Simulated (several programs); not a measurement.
# MgS (rocksalt) from semi-empirical methods to plane-wave DFT

Measured values to be reproduced:
- volume: 17.6 Å³ an atom (from the lattice constants; cubic cell edge; 294.15 K; a printed reference work on lattice parameters of rock-salt type crystals)

Rocksalt MgS, relaxed with r2SCAN in the unnamed code, was computed with several methods. The symmetry is Fm-3m (No. 225, cubic); a = 5.203 Å in the conventional setting, 17.61 Å³ an atom. Mg is surrounded by 6 S at 2.60 Å; S is surrounded by 6 Mg at 2.60 Å. (Simulation; spin polarisation is off.)

```cif
data_structure
_symmetry_space_group_name_H-M 'Fm-3m'
_symmetry_Int_Tables_number 225
_cell_length_a 5.2030
_cell_length_b 5.2030
_cell_length_c 5.2030
_cell_angle_alpha 90.000
_cell_angle_beta 90.000
_cell_angle_gamma 90.000
_cell_volume 140.85
loop_
_atom_site_label
_atom_site_type_symbol
_atom_site_symmetry_multiplicity
_atom_site_Wyckoff_symbol
_atom_site_fract_x
_atom_site_fract_y
_atom_site_fract_z
_atom_site_occupancy
Mg1 Mg 4 a 0.00000 0.00000 0.00000 1
S1 S 4 b 0.50000 0.00000 0.00000 1
```

Gaps and times are for a single point on this cell; volume and bulk modulus come from each method's own relaxation or energy curve at fixed shape. Times are rough, from shared hosts (Arm Neoverse V2; Intel Xeon Platinum 8259CL CPU @ 2.50GHz; NVIDIA H100 80GB HBM3), and each method has its own mesh and cell size. A dagger marks a closed or tiny gap in a crystal that DFT finds insulating: a failure of the method or a wrong SCF state. PM6 (MOPAC), PM7 (MOPAC), GFN1-xTB (tblite), GFN2-xTB (tblite) treat a cluster of cells at its zone centre, which samples few k points: where these miss a band edge, the gap comes out too large for that reason alone. Gaps from k meshes are read at a limited set of points (mesh, symmetry points, PBE's band edges), so each method's own least gap may be somewhat smaller. xTB and the PM methods were fitted mostly to molecules, and can miss a solid's gap by electronvolts. Minimal bases can be far off for gaps. Times of the plane-wave ladder aren't listed, since it ran on unlike processors and cards. GLLB-SC's gap includes the derivative discontinuity. G0W0 is at finite bands, cutoff and mesh. d marks a direct gap, i an indirect one (no mark: not told apart), a dash a value that wasn't computed or didn't pass its checks.

```json
{"method": "light PBE (260 eV and a coarse mesh)", "kind": "light plane-wave", "gap (eV)": "2.79 i", "own volume (Å³/atom)": "–", "bulk modulus (GPa)": "–", "atoms computed": "2", "processor time": "0.42 s"}
{"method": "PBE", "kind": "semilocal", "gap (eV)": "2.79 i", "own volume (Å³/atom)": "17.88", "bulk modulus (GPa)": "74", "atoms computed": "2", "processor time": "–"}
{"method": "r2SCAN", "kind": "semilocal", "gap (eV)": "3.46 i", "own volume (Å³/atom)": "17.61", "bulk modulus (GPa)": "80", "atoms computed": "2", "processor time": "–"}
{"method": "GFN1-xTB (tblite)", "kind": "tight binding", "gap (eV)": "0.02†", "own volume (Å³/atom)": "17.46", "bulk modulus (GPa)": "63", "atoms computed": "cluster", "processor time": "–"}
{"method": "PM7 (MOPAC)", "kind": "semi-empirical", "gap (eV)": "0.62†", "own volume (Å³/atom)": "–", "bulk modulus (GPa)": "–", "atoms computed": "cluster", "processor time": "–"}
{"method": "PBE/SZV (CP2K)", "kind": "small basis", "gap (eV)": "overlap 0.73†", "own volume (Å³/atom)": "–", "bulk modulus (GPa)": "–", "atoms computed": "2", "processor time": "–"}
{"method": "GLLB-SC (GPAW)", "kind": "model potential", "gap (eV)": "5.38", "own volume (Å³/atom)": "–", "bulk modulus (GPa)": "–", "atoms computed": "2", "processor time": "–"}
{"method": "GFN2-xTB (tblite)", "kind": "tight binding", "gap (eV)": "0.53†", "own volume (Å³/atom)": "–", "bulk modulus (GPa)": "–", "atoms computed": "cluster", "processor time": "–"}
{"method": "PBE/single zeta (GPAW)", "kind": "small basis", "gap (eV)": "3.25 i", "own volume (Å³/atom)": "–", "bulk modulus (GPa)": "–", "atoms computed": "2", "processor time": "–"}
{"method": "PBE/DZVP (CP2K)", "kind": "small basis", "gap (eV)": "2.64 i", "own volume (Å³/atom)": "–", "bulk modulus (GPa)": "–", "atoms computed": "2", "processor time": "–"}
{"method": "G0W0@PBE (260 eV screening cutoff)", "kind": "many-body", "gap (eV)": "4.31", "own volume (Å³/atom)": "–", "bulk modulus (GPa)": "–", "atoms computed": "2", "processor time": "–"}
{"method": "G0W0@r2SCAN (180 eV screening cutoff)", "kind": "many-body", "gap (eV)": "4.62", "own volume (Å³/atom)": "–", "bulk modulus (GPa)": "–", "atoms computed": "2", "processor time": "–"}
{"method": "G0W0@HSE06 (180 eV screening cutoff)", "kind": "many-body", "gap (eV)": "4.73", "own volume (Å³/atom)": "–", "bulk modulus (GPa)": "–", "atoms computed": "2", "processor time": "–"}
{"method": "PM6 (MOPAC)", "kind": "semi-empirical", "gap (eV)": "2.87", "own volume (Å³/atom)": "–", "bulk modulus (GPa)": "–", "atoms computed": "cluster", "processor time": "–"}
{"method": "G0W0@PBE0 (180 eV screening cutoff)", "kind": "many-body", "gap (eV)": "4.92", "own volume (Å³/atom)": "–", "bulk modulus (GPa)": "–", "atoms computed": "2", "processor time": "–"}
{"method": "HSE06", "kind": "hybrid", "gap (eV)": "3.80 i", "own volume (Å³/atom)": "–", "bulk modulus (GPa)": "–", "atoms computed": "2", "processor time": "–"}
{"method": "PBE0", "kind": "hybrid", "gap (eV)": "4.53 i", "own volume (Å³/atom)": "–", "bulk modulus (GPa)": "–", "atoms computed": "2", "processor time": "–"}
```

Against HSE06 (3.80 eV) and with closed or daggered gaps left aside, the nearest gap at the points sampled is that of r2SCAN (-0.34 eV) and the farthest that of GLLB-SC (GPAW) (+1.58 eV). HSE06 is only a yardstick of convenience, and nearness to it can be luck.

Volumes against r2SCAN's: PBE +1.5 %, GFN1-xTB (tblite) -0.8 %.

Comparison with experiment:
- Volume, measured 17.6 Å³ an atom: PBE +1.6 %, r2SCAN 0.0 %, GFN1-xTB (tblite) -0.8 %.
The calculations are for a static lattice; samples hold vibrations, temperature and, in optical gaps, excitons. A measured value is shown where most reports agree with it, and only for the quantities listed.
